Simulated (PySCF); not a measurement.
# PF₃: electronic structure in real space, part 2 of 4

For PF₃, the scripts below compute its lowest excited states, analyse its density (charges, bond critical points, surface potential), pull one bond apart with RHF, UHF and CASSCF, localise its valence orbitals and see where an electron leaves and enters.

PySCF 2.14.0; Gaussian basis, gas phase. Earlier steps stand in the parts before.

### 4 Density, bond paths and surface potential (HF/def2-svpd)

Input file input.py:

```python
import numpy as np
from pyscf import gto, scf, dft
from pyscf.scf import atom_ks, atom_hf
from scipy.linalg import block_diag

def solve(mol, dm0=None, hcore=None):
    mf = scf.UHF(mol) if mol.spin else scf.RHF(mol)
    mf = mf.density_fit(auxbasis='def2-universal-jkfit')
    mf.conv_tol, mf.max_cycle = 1e-8, 80
    if hcore is not None:
        mf.get_hcore = lambda *args: hcore
    mf.kernel(dm0)
    if not mf.converged:
        mf = mf.newton().run(mf.mo_coeff, mf.mo_occ, max_cycle=30)
    assert mf.converged, 'SCF not converged'
    return mf

mol = gto.M(atom='''
F     -1.19067     0.63382     0.30595
P     -0.00003     0.00000    -0.55069
F      1.14426     0.71425     0.30592
F      0.04645    -1.34807     0.30594
''', basis='def2-svpd', charge=0, spin=0, verbose=4)
mf = solve(mol)
mf.analyze()
# spherically averaged free atoms, for the promolecule
atm = scf.atom_hf.get_atm_nrhf(mol)
pro = block_diag(*[(atm[a[0]][2] * atm[a[0]][3]) @ atm[a[0]][2].T for a in mol._atom])
np.savez('result.npz', e=mf.e_tot, c=mf.mo_coeff, occ=mf.mo_occ, eps=mf.mo_energy, pro=pro, dip=mf.dip_moment(verbose=0), s2=mf.spin_square()[0])
```

Launch:

```bash
$ OMP_NUM_THREADS=1 python input.py
```

Standard output:

```text
[ENV] PYSCF_TMPDIR <dir>
[ENV] PYSCF_MAX_MEMORY 1650
[INPUT] verbose = 4
[INPUT] num. atoms = 4
[INPUT] num. electrons = 42
[INPUT] charge = 0
[INPUT] spin (= nelec alpha-beta = 2S) = 0
[INPUT] symmetry False subgroup None
[INPUT] Mole.unit = angstrom
[INPUT] Symbol           X                Y                Z      unit          X                Y                Z       unit  Magmom
[INPUT]  1 F     -1.190670000000   0.633820000000   0.305950000000 AA   -2.250040204736   1.197746212272   0.578161707811 Bohr   0.0
[INPUT]  2 P     -0.000030000000   0.000000000000  -0.550690000000 AA   -0.000056691784   0.000000000000  -1.040653279537 Bohr   0.0
[INPUT]  3 F      1.144260000000   0.714250000000   0.305920000000 AA    2.162338015295   1.349736884471   0.578105016027 Bohr   0.0
[INPUT]  4 F      0.046450000000  -1.348070000000   0.305940000000 AA    0.087777778486  -2.547483096742   0.578142810549 Bohr   0.0

nuclear repulsion = 189.164364614191
number of shells = 37
number of NR pGTOs = 141
number of NR cGTOs = 93
basis = def2-svpd
ecp = {}

******** <class 'pyscf.df.df_jk.DFRHF'> ********
method = DFRHF
initial guess = minao
damping factor = 0
level_shift factor = 0
DIIS = <class 'pyscf.scf.diis.CDIIS'>
diis_start_cycle = 1
diis_space = 8
diis_damp = 0
SCF conv_tol = 1e-08
SCF conv_tol_grad = None
SCF max_cycles = 80
direct_scf = False
Set gradient conv threshold to 0.0001
Initial guess from minao.
******** <class 'pyscf.df.df.DF'> ********
auxbasis = def2-universal-jkfit
init E= -639.021450864147
  HOMO = -0.344079939627076  LUMO = 0.0447521114217873  gap/eV = 10.58066
cycle= 1 E= -638.709450760056  delta_E= 0.312  |g|=  0.7  |ddm|= 2.28
  HOMO = -0.530316309611076  LUMO = 0.0454939215697186  gap/eV = 15.66859
cycle= 2 E= -638.782663355418  delta_E= -0.0732  |g|= 0.398  |ddm|= 1.06
  HOMO = -0.503072607512986  LUMO = 0.0831723011292147  gap/eV = 15.95254
cycle= 3 E= -638.808746932608  delta_E= -0.0261  |g|= 0.0521  |ddm|= 0.298
  HOMO = -0.490224876147094  LUMO = 0.0940602779487538  gap/eV = 15.89921
cycle= 4 E= -638.809519394893  delta_E= -0.000772  |g|= 0.0134  |ddm|= 0.0855
  HOMO = -0.491203196653927  LUMO = 0.0941881411712713  gap/eV = 15.92931
cycle= 5 E= -638.80962645105  delta_E= -0.000107  |g|= 0.00312  |ddm|= 0.04
  HOMO = -0.491267875590545  LUMO = 0.0939609503184679  gap/eV = 15.92489
cycle= 6 E= -638.809633984004  delta_E= -7.53e-06  |g|= 0.000616  |ddm|= 0.0118
  HOMO = -0.491132772345707  LUMO = 0.0940343492249479  gap/eV = 15.92321
cycle= 7 E= -638.809634223039  delta_E= -2.39e-07  |g|= 0.000105  |ddm|= 0.00203
  HOMO = -0.491121900119604  LUMO = 0.0940254760942593  gap/eV = 15.92267
cycle= 8 E= -638.809634229578  delta_E= -6.54e-09  |g|= 1.81e-05  |ddm|= 0.000359
  HOMO = -0.491121496795692  LUMO = 0.0940243660711914  gap/eV = 15.92263
Extra cycle  E= -638.80963422971  delta_E= -1.32e-10  |g|= 6.06e-06  |ddm|= 3.81e-05
converged SCF energy = -638.80963422971
**** SCF Summaries ****
Total Energy =                        -638.809634229710014
Nuclear Repulsion Energy =             189.164364614190504
One-electron Energy =                -1264.619003171413624
Two-electron Energy =                  436.645004327513107
Two-electron Coulomb Energy =          489.539126406943524
DFT Exchange-Correlation Energy =      -52.894122079430417
HOMO-LUMO gap [eV] =                    15.922629952476754
**** MO energy ****
MO #1   energy= -80.1405585559916  occ= 2
MO #2   energy= -26.3395828493174  occ= 2
MO #3   energy= -26.3395648050493  occ= 2
MO #4   energy= -26.3395570809063  occ= 2
MO #5   energy= -7.68308852122268  occ= 2
MO #6   energy= -5.58131095939193  occ= 2
MO #7   energy= -5.58131060093799  occ= 2
MO #8   energy= -5.57815918839082  occ= 2
MO #9   energy= -1.66584702786147  occ= 2
MO #10  energy= -1.60475670795996  occ= 2
MO #11  energy= -1.60474088759376  occ= 2
MO #12  energy= -0.920212923581468 occ= 2
MO #13  energy= -0.78669813579633  occ= 2
MO #14  energy= -0.786693274641622 occ= 2
MO #15  energy= -0.767787029864821 occ= 2
MO #16  energy= -0.720916910675366 occ= 2
MO #17  energy= -0.720913294654368 occ= 2
MO #18  energy= -0.674065855128256 occ= 2
MO #19  energy= -0.674058118924366 occ= 2
MO #20  energy= -0.663550424555125 occ= 2
MO #21  energy= -0.491121496795692 occ= 2
MO #22  energy= 0.0940243660711914 occ= 0
MO #23  energy= 0.094028909219784  occ= 0
MO #24  energy= 0.120456120497679  occ= 0
MO #25  energy= 0.157296320154298  occ= 0
MO #26  energy= 0.182375006109465  occ= 0
MO #27  energy= 0.182375585544284  occ= 0
MO #28  energy= 0.249245644328277  occ= 0
MO #29  energy= 0.249250031550734  occ= 0
MO #30  energy= 0.267266822884236  occ= 0
MO #31  energy= 0.275042891117819  occ= 0
MO #32  energy= 0.275043902086974  occ= 0
MO #33  energy= 0.290185073267125  occ= 0
MO #34  energy= 0.327402181679558  occ= 0
MO #35  energy= 0.361989742870236  occ= 0
MO #36  energy= 0.361991593281346  occ= 0
MO #37  energy= 0.407226175069198  occ= 0
MO #38  energy= 0.407229259592794  occ= 0
MO #39  energy= 0.41313803350346   occ= 0
MO #40  energy= 0.467831451938733  occ= 0
MO #41  energy= 0.51542525579268   occ= 0
MO #42  energy= 0.515426223213497  occ= 0
MO #43  energy= 0.607402178900372  occ= 0
MO #44  energy= 0.701161366835948  occ= 0
MO #45  energy= 0.715957619487063  occ= 0
MO #46  energy= 0.71596128040892   occ= 0
MO #47  energy= 0.727700778555167  occ= 0
MO #48  energy= 0.779313317226631  occ= 0
MO #49  energy= 0.779314542970196  occ= 0
MO #50  energy= 0.835395877310248  occ= 0
MO #51  energy= 0.838329842358992  occ= 0
MO #52  energy= 0.841188032086037  occ= 0
MO #53  energy= 0.841188540279611  occ= 0
MO #54  energy= 0.892556390607891  occ= 0
MO #55  energy= 0.892559149404012  occ= 0
MO #56  energy= 0.90085511954192   occ= 0
MO #57  energy= 0.900859759685001  occ= 0
MO #58  energy= 1.03536702495627   occ= 0
MO #59  energy= 1.14970612075867   occ= 0
MO #60  energy= 1.18443748637928   occ= 0
MO #61  energy= 1.18444126056258   occ= 0
MO #62  energy= 1.19769502984924   occ= 0
MO #63  energy= 1.19770118319805   occ= 0
MO #64  energy= 1.20323269576022   occ= 0
MO #65  energy= 1.21879228154328   occ= 0
MO #66  energy= 1.21881037495411   occ= 0
MO #67  energy= 1.73131479420186   occ= 0
MO #68  energy= 1.73132077415967   occ= 0
MO #69  energy= 1.80896789919396   occ= 0
MO #70  energy= 1.88690619107205   occ= 0
MO #71  energy= 1.91569785414861   occ= 0
MO #72  energy= 1.91570872992893   occ= 0
MO #73  energy= 2.11345815728474   occ= 0
MO #74  energy= 2.11345817078759   occ= 0
MO #75  energy= 2.13789355388964   occ= 0
MO #76  energy= 2.43104453526397   occ= 0
MO #77  energy= 2.43106220264415   occ= 0
MO #78  energy= 2.55848031983789   occ= 0
MO #79  energy= 3.64799630016638   occ= 0
MO #80  energy= 3.65571382442586   occ= 0
MO #81  energy= 3.6557171738411    occ= 0
MO #82  energy= 3.66912038124943   occ= 0
MO #83  energy= 3.6969676298235    occ= 0
MO #84  energy= 3.69697142244818   occ= 0
MO #85  energy= 3.70527026168501   occ= 0
MO #86  energy= 3.70527548586287   occ= 0
MO #87  energy= 3.71155160293233   occ= 0
MO #88  energy= 3.73805701382081   occ= 0
MO #89  energy= 3.79572611516765   occ= 0
MO #90  energy= 3.79573449240981   occ= 0
MO #91  energy= 3.88307875672138   occ= 0
MO #92  energy= 4.02980342929455   occ= 0
MO #93  energy= 4.02983435496491   occ= 0
 ** Mulliken pop on meta-lowdin orthogonal AOs  **
 ** Mulliken pop  **
pop of  0 F 1s            1.99999
pop of  0 F 2s            1.85409
pop of  0 F 3s            0.00295
pop of  0 F 4s            0.00182
pop of  0 F 2px           1.82058
pop of  0 F 2py           1.90496
pop of  0 F 2pz           1.87420
pop of  0 F 3px           0.00114
pop of  0 F 3py           0.00168
pop of  0 F 3pz           0.00241
pop of  0 F 4px           0.00347
pop of  0 F 4py           0.00321
pop of  0 F 4pz           0.00418
pop of  0 F 3dxy          0.00270
pop of  0 F 3dyz          0.00191
pop of  0 F 3dz^2         0.00186
pop of  0 F 3dxz          0.00380
pop of  0 F 3dx2-y2       0.00226
pop of  0 F 4dxy          0.00126
pop of  0 F 4dyz          0.00120
pop of  0 F 4dz^2         0.00109
pop of  0 F 4dxz          0.00191
pop of  0 F 4dx2-y2       0.00108
pop of  1 P 1s            1.99993
pop of  1 P 2s            1.99187
pop of  1 P 3s            1.55940
pop of  1 P 4s            0.01624
pop of  1 P 5s            0.00131
pop of  1 P 2px           1.99993
pop of  1 P 2py           1.99993
pop of  1 P 2pz           1.99995
pop of  1 P 3px           0.39777
pop of  1 P 3py           0.39777
pop of  1 P 3pz           1.04133
pop of  1 P 4px           0.01339
pop of  1 P 4py           0.01339
pop of  1 P 4pz           0.00875
pop of  1 P 3dxy          0.01319
pop of  1 P 3dyz          0.01367
pop of  1 P 3dz^2         0.01244
pop of  1 P 3dxz          0.01367
pop of  1 P 3dx2-y2       0.01319
pop of  1 P 4dxy          0.00288
pop of  1 P 4dyz          0.00203
pop of  1 P 4dz^2         0.00181
pop of  1 P 4dxz          0.00203
pop of  1 P 4dx2-y2       0.00288
pop of  2 F 1s            1.99999
pop of  2 F 2s            1.85410
pop of  2 F 3s            0.00295
pop of  2 F 4s            0.00182
pop of  2 F 2px           1.82957
pop of  2 F 2py           1.89596
pop of  2 F 2pz           1.87421
pop of  2 F 3px           0.00119
pop of  2 F 3py           0.00162
pop of  2 F 3pz           0.00241
pop of  2 F 4px           0.00344
pop of  2 F 4py           0.00324
pop of  2 F 4pz           0.00418
pop of  2 F 3dxy          0.00284
pop of  2 F 3dyz          0.00211
pop of  2 F 3dz^2         0.00186
pop of  2 F 3dxz          0.00360
pop of  2 F 3dx2-y2       0.00212
pop of  2 F 4dxy          0.00132
pop of  2 F 4dyz          0.00128
pop of  2 F 4dz^2         0.00109
pop of  2 F 4dxz          0.00183
pop of  2 F 4dx2-y2       0.00103
pop of  3 F 1s            1.99999
pop of  3 F 2s            1.85410
pop of  3 F 3s            0.00295
pop of  3 F 4s            0.00182
pop of  3 F 2px           1.93815
pop of  3 F 2py           1.78738
pop of  3 F 2pz           1.87420
pop of  3 F 3px           0.00189
pop of  3 F 3py           0.00092
pop of  3 F 3pz           0.00241
pop of  3 F 4px           0.00312
pop of  3 F 4py           0.00357
pop of  3 F 4pz           0.00418
pop of  3 F 3dxy          0.00189
pop of  3 F 3dyz          0.00454
pop of  3 F 3dz^2         0.00186
pop of  3 F 3dxz          0.00117
pop of  3 F 3dx2-y2       0.00306
pop of  3 F 4dxy          0.00094
pop of  3 F 4dyz          0.00218
pop of  3 F 4dz^2         0.00109
pop of  3 F 4dxz          0.00093
pop of  3 F 4dx2-y2       0.00141
 ** Mulliken atomic charges  **
charge of    0F =     -0.49373
charge of    1P =      1.48123
charge of    2F =     -0.49375
charge of    3F =     -0.49374
Dipole moment(X, Y, Z, Debye): -0.00032,  0.00001, -1.99421
Spherically averaged atomic HF for {'P', 'F'}

******** <class 'pyscf.scf.atom_hf.AtomSphAverageRHF'> ********
method = AtomSphAverageRHF
initial guess = minao
damping factor = 0
level_shift factor = 0
DIIS = <class 'pyscf.scf.diis.CDIIS'>
diis_start_cycle = 1
diis_space = 8
diis_damp = 0
SCF conv_tol = 1e-09
SCF conv_tol_grad = None
SCF max_cycles = 50
direct_scf = True
direct_scf_tol = 1e-13
atom = F
Set gradient conv threshold to 3.16228e-05
init E= -98.9288063306652
cycle= 1 E= -98.9422225005768  delta_E= -0.0134  |g|=    0  |ddm|= 0.162
cycle= 2 E= -98.9427769648287  delta_E= -0.000554  |g|=    0  |ddm|= 0.0473
cycle= 3 E= -98.9429252550201  delta_E= -0.000148  |g|=    0  |ddm|= 0.016
cycle= 4 E= -98.9429265614569  delta_E= -1.31e-06  |g|=    0  |ddm|= 0.00289
cycle= 5 E= -98.9429265623797  delta_E= -9.23e-10  |g|=    0  |ddm|= 7.14e-05
Extra cycle  E= -98.9429265623846  delta_E= -4.89e-12  |g|=    0  |ddm|= 4.32e-06
Atomic HF for atom  F  converged. SCF energy = -98.9429265623846

******** <class 'pyscf.scf.atom_hf.AtomSphAverageRHF'> ********
method = AtomSphAverageRHF
initial guess = minao
damping factor = 0
level_shift factor = 0
DIIS = <class 'pyscf.scf.diis.CDIIS'>
diis_start_cycle = 1
diis_space = 8
diis_damp = 0
SCF conv_tol = 1e-09
SCF conv_tol_grad = None
SCF max_cycles = 50
direct_scf = True
direct_scf_tol = 1e-13
atom = P
Set gradient conv threshold to 3.16228e-05
init E= -340.21481160393
cycle= 1 E= -340.249183924589  delta_E= -0.0344  |g|=    0  |ddm|= 0.354
cycle= 2 E= -340.249584165985  delta_E= -0.0004  |g|=    0  |ddm|= 0.0987
cycle= 3 E= -340.249601794678  delta_E= -1.76e-05  |g|=    0  |ddm|= 0.0128
cycle= 4 E= -340.24960289022  delta_E= -1.1e-06  |g|=    0  |ddm|= 0.00539
cycle= 5 E= -340.24960289077  delta_E= -5.5e-10  |g|=    0  |ddm|= 0.000166
Extra cycle  E= -340.249602890772  delta_E= -1.36e-12  |g|=    0  |ddm|= 1.56e-05
Atomic HF for atom  P  converged. SCF energy = -340.249602890772
```

It took 2 s on 1 thread of AMD EPYC 7R43 (Zen 3), shared host; peak memory 0.22 GiB.

### 5 Analysis of result.npz

Deformation density: the molecule less spherical free atoms.

P2–F3 and P2–F4: −0.05 e/Å³ at the bond critical point (bond length 1.60 Å). In all, 1.2 electrons are displaced relative to the promolecule. A small or negative value marks a very polar bond or one between electron-rich atoms, whose free-atom densities already overlap strongly.

The highest Hirshfeld charge is on P2 (+0.59 e), the lowest on F1, F3 and F4 (−0.20 e).

Topology of the density (QTAIM).

4 nuclei, 3 bond, 0 ring and 0 cage critical points: 4 − 3 + 0 − 0 = 1, as the Poincaré–Hopf relation requires.

| bond | length (Å) | ρ (a.u.) | ∇²ρ (a.u.) | ε | H (a.u.) |
| --- | --- | --- | --- | --- | --- |
| F1–P2 (×3) | 1.598 | 0.144 | +0.97 | 0.08 | −0.053 |

Polar or intermediate (positive Laplacian, negative energy density H): ρ = 0.144, ∇²ρ = +0.97, H = −0.053 a.u.

On the 0.001 a.u. surface of the density.

The lowest local ionisation energy is 13.9 eV, 2.3 Å from P2. Further minima include 20.4 eV, 1.7 Å from F1, and at symmetry-equivalent points. For comparison, the highest occupied orbital lies at −13.4 eV.

About 63 Å³; the dipole moment is 2.0 D.

(Continued in part 3 of 4.)
